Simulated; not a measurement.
# CCSD/aug-cc-pVDZ run of SOF2 (thionyl fluoride)

What is the vertical ionisation energy of SOF2 (thionyl fluoride) at CCSD/aug-cc-pVDZ? 

The results are computed with an electronic-structure code.

52 further runs of the same task are left out: 52 set aside as unsound or not needed.

**Experimental background.**

Rotational spectroscopy of the gas gives, in the A-reduction, $A = 8614.8$ MHz, $B = 8356.95$ MHz and $C = 4952.94$ MHz, as compiled in a reference work [4]. These constants include vibrational averaging, which usually leaves them a few tenths of a percent below those of the static equilibrium structure. That difference far exceeds the last digits quoted, so a calculation without vibrational corrections should not be judged by them.

The molecule is pyramidal, with sulfur at the apex. Compiled bond lengths are $141.2$ pm for S–O [1] and $1.585 \pm 0.005$ Å for S–F [2]. The F–S–O angle is $106.8^\circ$ [1] and the F–S–F angle $92.8 \pm 1^\circ$ [2]. A rigid molecule built from these four values, with the most abundant isotopes, reproduces the three rotational constants to roughly $0.1\,\%$. This shows that the figures are mutually consistent, but not that they are independent.

The total dipole moment is $1.63$ D, also a compiled value [3]. By symmetry it lies in the mirror plane that contains the S–O bond.

The F 1s binding energy depends most on an outside calibration. Gas-phase photoelectron spectroscopy with Mg K$\alpha$ radiation puts it at $693.6$ eV, on a scale where F 1s of CHF$_3$ lies at $694.4$ eV [5]. Any revision of that reference moves the value equally. A Hartree–Fock orbital energy omits the relaxation around the core hole and so overestimates the binding energy.

Sources

[1] a printed reference work, on bond angles and electron pair repulsion in molecules
[2] a printed reference work, on bond lengths and angles of inorganic molecules
[3] a printed reference work, on dielectric and dipole properties of inorganic substances
[4] a printed reference work, on rotational and centrifugal distortion constants of asymmetric rotors
[5] a printed reference work, on fluorine core-level binding energies from photoelectron spectroscopy

This is context; the session makes no direct comparison.

## (1) The structure to begin with

The species is SOF2 (4 atoms), meant as a singlet with charge 0. SMILES: `O=S(F)F`. The coordinates come from a PBE0-D4/def2-TZVP relaxation.

Bond lengths: O1–S2 1.419 Å, S2–F3 1.588 Å, S2–F4 1.588 Å. Angles: O1–S2–F3 106.5°, O1–S2–F4 106.4°, F3–S2–F4 93.0°.

## (2) A single-point energy at CCSD/aug-cc-pVDZ

Input file job.yaml:

```yaml
basis:
  gaussian:
    orbitals: aug-cc-pVDZ
crystal:
  periodic: [false, false, false]
  atoms:
    - {symbol: O, position_ang: [0.932400, 0.066600, -1.017800]}
    - {symbol: S, position_ang: [-0.151300, -0.426200, -0.245700]}
    - {symbol: F, position_ang: [-1.124400, 0.804200, 0.000400]}
    - {symbol: F, position_ang: [0.343300, -0.444600, 1.263100]}
correlation:
  method: ccsd
  frozen_orbitals: {F: 1, O: 1, S: 5}
accuracy: high
scf:
  omitted_lower_state_checks: [cluster_reference, increment]
```

Run with:

```
$ dft run job.yaml --threads 1 --pin off --max-ram 3480MiB --events-out events.jsonl --progress --plain --runs-dir runs
```

The program printed, cut to the lines that bear on the results:

```text
Warning: RAYON_NUM_THREADS=1 ignored (pool sized by the plan → 1); use --threads N
Functional definition: HF
  name "HF"
[...]
1941 factors; integrals over basis functions are off by at most 3.2e-9 eV
[...]
mean field -18265.32107086 eV, -671.2381686747 hartree, gradient 3.2e-8 eV, S^2 0.000000; 0 other end points of the search recorded, 0 dependent functions left out
8 core orbitals not correlated: weight in the atoms' cores, before any rotation towards them, 1.000 or more for the frozen orbitals, at most 0.000 for the correlated occupied ones
reference -18265.32107086 eV, -671.2381686747 hartree; 13, 13 occupied and 75, 75 virtual orbitals, 1941 factors
second order -20.79538705 eV of doubles, -0.00000000 eV of singles
cycle   1  -20.16217893 eV  change    6.3e-1 eV  update   1.3e-1
[...]
cycle  21  -20.88446709 eV  change  -6.5e-10 eV  update   1.3e-9
Total energy: -18286.20553795 eV, -672.0056586843 hartree
Checks for a lower state left out: cluster_reference, increment
```

Wall time 19 s (1 thread of Intel Xeon Platinum 8488C (Sapphire Rapids), shared host); peak memory 0.64 GiB.

## (3) The doublet cation

Input file job.yaml:

```yaml
crystal:
  periodic: [false, false, false]
  atoms:
    - {symbol: O, position_ang: [0.932400, 0.066600, -1.017800]}
    - {symbol: S, position_ang: [-0.151300, -0.426200, -0.245700]}
    - {symbol: F, position_ang: [-1.124400, 0.804200, 0.000400]}
    - {symbol: F, position_ang: [0.343300, -0.444600, 1.263100]}
basis:
  gaussian:
    orbitals: aug-cc-pVDZ
scf:
  omitted_lower_state_checks: [cluster_reference, increment]
correlation:
  method: ccsd
  frozen_orbitals: {F: 1, O: 1, S: 5}
total_charge: 1
accuracy: high
magnetization:
  spin_polarized: true
  initial_magnetization: 1
```

Run with:

```
$ dft run job.yaml --threads 1 --pin off --max-ram 3480MiB --events-out events.jsonl --progress --plain --runs-dir runs
```

The program printed:

```text
Warning: RAYON_NUM_THREADS=1 ignored (pool sized by the plan → 1); use --threads N
[... 13 lines left out ...]
8 core orbitals not correlated: weight in the atoms' cores, before any rotation towards them, 1.000 or more for the frozen orbitals, at most 0.000 for the correlated occupied ones
[... 37 lines left out ...]
Total energy: -18273.83665666 eV, -671.5511106807 hartree
Checks for a lower state left out: cluster_reference, increment
```

Wall time 80 s (1 thread of Intel Xeon Platinum 8488C (Sapphire Rapids), shared host); peak memory 1.3 GiB.

## (4) Summary of results

Level: CCSD/aug-cc-pVDZ, 8 core orbitals frozen.

```
                                                   quantity          value
                                 singlet SOF2: total energy  -672.00566 Eh
  singlet SOF2: correlation energy (8 core orbitals frozen)     -767.5 mEh
                                singlet SOF2: T1 diagnostic          0.019
                               doublet cation: total energy  -671.55111 Eh
doublet cation: correlation energy (8 core orbitals frozen)     -733.4 mEh
          doublet cation: ⟨S²⟩ of the reference determinant          0.789
                              doublet cation: T1 diagnostic          0.041
         vertical ionisation energy (to the doublet cation)      12.369 eV
```

**Reading.** The vertical ionisation energy comes to 12.37 eV (1193 kJ/mol).
